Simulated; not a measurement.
ClNO in the gas phase. Isolated molecule at its PBE0-D4/def2-TZVP geometry; functionals in def2-TZVPP unless another set is named (B3LYP with VWN-RPA, HSE06 in its plane-wave form), frozen cores in correlated methods, CBS from the def2 triple- and quadruple-zeta sets. Differences are taken before rounding.

Z-matrix (Å, degrees):
```
N
Cl 1 1.944
O 1 1.127 2 113.9
```

How do functionals and wavefunction methods compare with experiment for the enthalpy of formation of the gas?

Computed from the atomization enthalpy at 298.15 K (harmonic PBE0-D4 terms, -10.2 kJ/mol) and tabulated enthalpies of the gaseous atoms (Cl 121.3, N 472.4, O 249.2 kJ/mol).

```
             level  ΔfH (kJ/mol)  error (kJ/mol)  error with the atoms' spin–orbit term (kJ/mol)
       LDA (SPW92)        -262.1          -313.8                                          -309.9
            PBE-D4         -88.4          -140.1                                          -136.2
         revPBE-D4         -39.7           -91.4                                           -87.6
           BLYP-D4         -43.4           -95.1                                           -91.3
         r2SCAN-D4          23.8           -28.0                                           -24.1
            B97M-V          27.4           -24.4                                           -20.5
           PBE0-D4          41.0           -10.7                                            -6.9
          B3LYP-D4          38.6           -13.1                                            -9.3
          HSE06-D4          37.8           -13.9                                           -10.0
          BHLYP-D4         191.8          +140.0                                          +143.9
      CAM-B3LYP-D4          60.6            +8.9                                           +12.7
           ωB97X-V          49.8            -1.9                                            +2.0
           ωB97M-V          48.4            -3.3                                            +0.5
            B2PLYP          55.9            +4.1                                            +8.0
     HF/def2-TZVPP         664.5          +612.8                                          +616.6
    MP2/def2-TZVPP          46.8            -4.9                                            -1.1
   CCSD/def2-TZVPP         173.1          +121.4                                          +125.3
  CCSD(T)/def2-SVP         166.4          +114.7                                          +118.5
CCSD(T)/def2-TZVPP         109.3           +57.6                                           +61.5
CCSD(T)/def2-QZVPP          80.6           +28.9                                           +32.7
 CCSD(T)/CBS(def2)          61.2            +9.5                                           +13.4
```

The correlated rows leave the inner cores out, which matters more the more heavy atoms there are, and atoms without a core potential lack scalar relativity. CBS extrapolates CCSD(T) itself. Spin–orbit coupling is missing. By measured atomic levels (NIST) it lowers the free Cl, O atoms by 3.8 kJ/mol in all (net of the upper levels that are filled at 298 K, where the tabulated enthalpies count them), which would raise every computed enthalpy of formation by as much; the last column holds it. The basis matters little for the functionals: in def2-QZVPPD, which is larger and has diffuse functions, the values of PBE-D4, r2SCAN-D4, B3LYP-D4 and ωB97M-V move by -2.0 to +0.2 kJ/mol. T1 diagnostic (CCSD/def2-TZVPP): 0.021 for the molecule, at most 0.007 for the free atoms (Cl).

The measured value is 51.71 kJ/mol (gas, from elements at 298.15 K; a printed reference work).

Wall times of runs on species here (3 atoms): BLYP-D4/def2-TZVPP single point, 0.5 s; PBE-D4/def2-TZVPP single point, 0.65 s; r2SCAN-D4/def2-TZVPP single point, 1.1 s; wB97X-V/def2-TZVPP single point, 1.5 s; CCSD(T)/def2-TZVPP single point, 2.5 s; PBE0-D4/def2-TZVP vibrational analysis, 6.5 s. They ran on 2 threads of AMD EPYC 7R13. The hosts were shared, so the times are rough. The program was a development build.
